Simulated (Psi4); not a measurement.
# ICl (iodine monochloride): B3LYP/def2-TZVPD (core potential, sweep point 8), part 2 of 2

Psi4 1.11.

### 3 The triplet at the same level

calc.inp reads:

```
memory 1600 mb

molecule molecule1 {
  0 3
  Cl     0.00000000     0.00000000     0.00000000
  I      0.00000000     0.00000000     4.35869110
  units bohr
  symmetry c1
}

set {
  basis def2-TZVPD
  reference uks
  puream true
  scf_type pk
  dft_radial_points 250
  dft_spherical_points 1202
  maxiter 150
}

result, w = energy("b3lyp", return_wfn=True)
```

Started as:

```bash
psi4 -n 1 calc.inp calc.out
```

calc.out:

```text
Psi4 1.11 release

   => Loading Basis Set <=

    Name: DEF2-TZVPD
    Role: ORBITAL
    Keyword: BASIS

    !!!  WARNING: ECP capability is in beta. Please check occupations closely.  !!!

         ---------------------------------------------------------
                                   SCF
                              UKS Reference
                        1 Threads,   1525 MiB Core
         ---------------------------------------------------------

  ==> Geometry <==

    Molecular point group: c1
    Full point group: C_inf_v

    Geometry (in Bohr), charge = 0, multiplicity = 3:

       Center              X                  Y                   Z               Mass
    ------------   -----------------  -----------------  -----------------  -----------------
         CL           0.000000000000     0.000000000000    -3.417100338484    34.968852682000
         I            0.000000000000     0.000000000000     0.941590761516   126.904471900000

  Running in c1 symmetry.

  Rotational constants: A = ************  B =      0.11558  C =      0.11558 [cm^-1]
  Rotational constants: A = ************  B =   3465.13155  C =   3465.13155 [MHz]
  Nuclear repulsion =   97.506336248512781

  Charge       = 0
  Multiplicity = 3
  Electrons    = 42
  Nalpha       = 22
  Nbeta        = 20

  ==> Algorithm <==

  SCF Algorithm Type is PK.
  DIIS enabled.
  MOM disabled.
  Fractional occupation disabled.
  Guess Type is SAD.
  Energy threshold   = 1.00e-06
  Density threshold  = 1.00e-06
  Integral threshold = 1.00e-12

  ==> Primary Basis <==

  Basis Set: DEF2-TZVPD
    Blend: DEF2-TZVPD
    Number of shells: 35
    Number of basis functions: 105
    Number of Cartesian functions: 121
    Spherical Harmonics?: true
    Max angular momentum: 3

  Core potential: DEF2-TZVPD
    Number of shells: 4
    Number of ECP primitives: 29
    Number of ECP core electrons: 28
    Max angular momentum: 3

  ==> DFT Potential <==

   => LibXC <=

    Version 7.1.2

   => Composite Functional: B3LYP <=

    B3LYP Hyb-GGA Exchange-Correlation Functional

    Deriv               =              1
    GGA                 =           TRUE
    Meta                =          FALSE

    Exchange Hybrid     =           TRUE
    MP2 Hybrid          =          FALSE

   => Exchange Functionals <=

    0.0800   Slater exchange
    0.7200         Becke 88

   => Exact (HF) Exchange <=

    0.2000               HF

   => Correlation Functionals <=

    0.1900   Vosko, Wilk & Nusair (VWN5_RPA)
    0.8100   Lee, Yang & Parr

   => LibXC Density Thresholds  <==

    XC_HYB_GGA_XC_B3LYP:  1.00E-15

   => Molecular Quadrature <=

    Radial Scheme          =       TREUTLER
    Pruning Scheme         =           NONE
    Nuclear Scheme         =       TREUTLER

    Blocking Scheme        =         OCTREE
    BS radius alpha        =              1
    Pruning alpha          =              1
    Radial Points          =            250
    Spherical Points       =           1202
    Total Points           =         579934
    Total Blocks           =           4475
    Max Points             =            256
    Max Functions          =            100
    Weights Tolerance      =       1.00E-15

  ==> Integral Setup <==

  Using in-core PK algorithm.
   Calculation information:
      Number of atoms:                   2
      Number of AO shells:              35
      Number of primitives:             64
      Number of atomic orbitals:       121
      Number of basis functions:       105

      Integral cutoff                 1.00e-12
      Number of threads:                 1

  Performing in-core PK
  Using 30974790 doubles for integral storage.
  We computed 185398 shell quartets total.
  Whereas there are 198765 unique shell quartets.

  ==> DiskJK: Disk-Based J/K Matrices <==

    J tasked:                  Yes
    K tasked:                  Yes
    wK tasked:                  No
    Memory [MiB]:              927
    Schwarz Cutoff:          1E-12

  Cached 14.3% of DFT collocation blocks in 0.185 [GiB].

  Minimum eigenvalue in the overlap matrix is 2.1889111870E-03.
  Reciprocal condition number of the overlap matrix is 4.6486950971E-04.
    Using symmetric orthogonalization.

  ==> Pre-Iterations <==

  SCF Guess: Superposition of Atomic Densities via on-the-fly atomic UHF (no occupation information).

   -------------------------
    Irrep   Nso     Nmo
   -------------------------
     A        105     105
   -------------------------
    Total     105     105
   -------------------------

  ==> Iterations <==

                        Total Energy        Delta E     RMS |[F,P]|

   @UKS iter SAD:  -755.92969963813050   -7.55930e+02   0.00000e+00
   @UKS iter   1:  -757.12125634429765   -1.19156e+00   1.17363e-02 DIIS/ADIIS
   @UKS iter   2:  -754.69037134747168    2.43088e+00   1.92419e-02 DIIS/ADIIS
   @UKS iter   3:  -757.90599532448675   -3.21562e+00   2.44127e-03 DIIS/ADIIS
   @UKS iter   4:  -757.88660210511557    1.93932e-02   3.10971e-03 DIIS/ADIIS
   @UKS iter   5:  -757.94447938336134   -5.78773e-02   8.02509e-04 DIIS/ADIIS
   @UKS iter   6:  -757.94914330343590   -4.66392e-03   3.52210e-04 DIIS/ADIIS
   @UKS iter   7:  -757.94992321971677   -7.79916e-04   8.19600e-05 DIIS
   @UKS iter   8:  -757.94996211321950   -3.88935e-05   2.37675e-05 DIIS
   @UKS iter   9:  -757.94996463691973   -2.52370e-06   1.48953e-05 DIIS
   @UKS iter  10:  -757.94996669026159   -2.05334e-06   1.96409e-06 DIIS
   @UKS iter  11:  -757.94996676115738   -7.08958e-08   8.00698e-07 DIIS
  Energy and wave function converged.

  ==> Post-Iterations <==

   Electrons on quadrature grid:
      Nalpha   =   21.9999999970 ; deviation = -2.971e-09
      Nbeta    =   19.9999999967 ; deviation = -3.297e-09
      Ntotal   =   41.9999999937 ; deviation = -6.267e-09

   @Spin Contamination Metric:   4.462287316E-03
   @S^2 Expected:                2.000000000E+00
   @S^2 Observed:                2.004462287E+00
   @S   Expected:                1.000000000E+00
   @S   Observed:                1.000000000E+00

    Orbital Energies [Eh]
    ---------------------

    Alpha Occupied:

       1A   -101.535645     2A     -9.468773     3A     -7.229568
       4A     -7.227632     5A     -7.219881     6A     -6.900181
       7A     -4.922684     8A     -4.919605     9A     -4.907753
      10A     -1.973819    11A     -1.972942    12A     -1.963304
      13A     -1.960808    14A     -1.958504    15A     -0.867526
      16A     -0.726732    17A     -0.439925    18A     -0.392803
      19A     -0.371600    20A     -0.315032    21A     -0.288049
      22A     -0.201150

    Alpha Virtual:

      23A      0.002788    24A      0.018732    25A      0.019706
      26A      0.022370    27A      0.043232    28A      0.065598
      29A      0.066392    30A      0.066924    31A      0.070222
      32A      0.096977    33A      0.105500    34A      0.145732
      35A      0.153960    36A      0.192313    37A      0.192636
      38A      0.212431    39A      0.214746    40A      0.225130
      41A      0.239022    42A      0.245996    43A      0.316653
      44A      0.318151    45A      0.349507    46A      0.356810
      47A      0.368380    48A      0.369669    49A      0.493609
      50A      0.505158    51A      0.534757    52A      0.571070
      53A      0.579041    54A      0.582763    55A      0.598309
      56A      0.609047    57A      0.753654    58A      0.804775
      59A      0.804895    60A      0.808916    61A      0.809432
      62A      0.874640    63A      0.893634    64A      0.902391
      65A      1.078468    66A      1.144275    67A      1.165915
      68A      1.395706    69A      1.427207    70A      1.429664
      71A      1.464711    72A      1.482380    73A      1.523689
      74A      1.881145    75A      1.881304    76A      1.935054
      77A      1.945955    78A      1.952175    79A      2.054882
      80A      2.055001    81A      2.057528    82A      2.057555
      83A      2.142819    84A      2.156470    85A      2.280423
      86A      2.295697    87A      2.403133    88A      2.558646
      89A      2.984926    90A      2.984943    91A      2.995310
      92A      2.995342    93A      3.109107    94A      3.122620
      95A      3.460076    96A      4.231552    97A     10.721710
      98A     10.733597    99A     10.968574   100A     24.895136
     101A     34.460539   102A     34.468244   103A     34.638965
     104A     42.701681   105A    117.765957

    Beta Occupied:

       1A   -101.529293     2A     -9.463002     3A     -7.217813
       4A     -7.217624     5A     -7.216133     6A     -6.894448
       7A     -4.914561     8A     -4.913210     9A     -4.905414
      10A     -1.964719    11A     -1.964179    12A     -1.957230
      13A     -1.956236    14A     -1.954386    15A     -0.833930
      16A     -0.682931    17A     -0.397927    18A     -0.358958
      19A     -0.346259    20A     -0.273026

    Beta Virtual:

      21A     -0.216419    22A     -0.108191    23A      0.006569
      24A      0.021957    25A      0.022421    26A      0.023037
      27A      0.047488    28A      0.070203    29A      0.070806
      30A      0.072206    31A      0.073067    32A      0.112026
      33A      0.112332    34A      0.155774    35A      0.161669
      36A      0.196972    37A      0.197419    38A      0.221816
      39A      0.228365    40A      0.228952    41A      0.249500
      42A      0.251107    43A      0.335979    44A      0.336991
      45A      0.364959    46A      0.379372    47A      0.379473
      48A      0.380899    49A      0.509131    50A      0.510470
      51A      0.556902    52A      0.594714    53A      0.594996
      54A      0.597089    55A      0.622813    56A      0.623553
      57A      0.767921    58A      0.831916    59A      0.832003
      60A      0.836477    61A      0.837017    62A      0.907683
      63A      0.911113    64A      0.923423    65A      1.096578
      66A      1.169290    67A      1.173659    68A      1.421849
      69A      1.448124    70A      1.448796    71A      1.493444
      72A      1.497466    73A      1.539126    74A      1.892704
      75A      1.892926    76A      1.957223    77A      1.959586
      78A      1.976360    79A      2.076340    80A      2.076368
      81A      2.077661    82A      2.077954    83A      2.170119
      84A      2.172606    85A      2.302338    86A      2.303584
      87A      2.425406    88A      2.574998    89A      2.991886
      90A      2.991917    91A      3.002667    92A      3.002839
      93A      3.121767    94A      3.129522    95A      3.474740
      96A      4.245405    97A     10.737026    98A     10.739135
      99A     10.985221   100A     24.904790   101A     34.467533
     102A     34.469733   103A     34.643941   104A     42.706460
     105A    117.747610

    Final Occupation by Irrep:
              A
    DOCC [    20 ]
    SOCC [     2 ]
    NA   [    22 ]
    NB   [    20 ]

  @UKS Final Energy:  -757.94996676115738

   => Energetics <=

    Nuclear Repulsion Energy =             97.5063362485127811
    One-Electron Energy =               -1347.2884806863692120
    Two-Electron Energy =                 532.6884765137915565
    DFT Exchange-Correlation Energy =     -40.8562988370924316
    Empirical Dispersion Energy =           0.0000000000000000
    VV10 Nonlocal Energy =                  0.0000000000000000
    Total Energy =                       -757.9499667611573841

  UHF NO Occupations:
  HONO-2 :   20  A 1.9991093
  HONO-1 :   21  A 1.0000000
  HONO-0 :   22  A 1.0000000
  LUNO+0 :   23  A 0.0008907
  LUNO+1 :   24  A 0.0005961
  LUNO+2 :   25  A 0.0002955
  LUNO+3 :   26  A 0.0001906

Computation Completed

Properties will be evaluated at   0.000000,   0.000000,   0.000000 [a0]

Properties computed using the SCF density matrix

 Multipole Moments:

 ------------------------------------------------------------------------------------
     Multipole            Electronic (a.u.)      Nuclear  (a.u.)        Total (a.u.)
 ------------------------------------------------------------------------------------

 L = 1.  Multiply by 2.5417464519 to convert [e a0] to [Debye]
 Dipole X            :         -0.0000302            0.0000000           -0.0000302
 Dipole Y            :          0.0000388            0.0000000            0.0000388
 Dipole Z            :         35.0139182          -34.5509367            0.4629815
 Magnitude           :                                                    0.4629815

 ------------------------------------------------------------------------------------

	total time  =         20 seconds =       0.33 minutes

    Psi4 run time: 0:00:20.29
```

Run time: 21 s. Hardware: 1 thread of AMD EPYC 9R45 (Zen 5), shared host; peak memory 0.7 GiB.

### 4 Results

The summary covers parts 1 to 2.

At B3LYP/def2-TZVPD (core potential, sweep point 8):

| quantity | value |
| --- | --- |
| singlet: total energy | -758.02926 Eh |
| singlet: dipole moment | 1.11 D |
| singlet: HOMO energy | -7.58 eV |
| singlet: LUMO energy | -3.69 eV |
| singlet: HOMO–LUMO gap | 3.89 eV |
| triplet: total energy | -757.94997 Eh |
| triplet: dipole moment | 1.18 D |
| triplet: HOMO energy (highest over α and β) | -5.47 eV |
| triplet: ⟨S²⟩ | 2.004 |
| vertical energy of the triplet above the singlet | 2.158 eV |

At this shape the triplet lies 2.16 eV (50 kcal/mol) above the singlet.
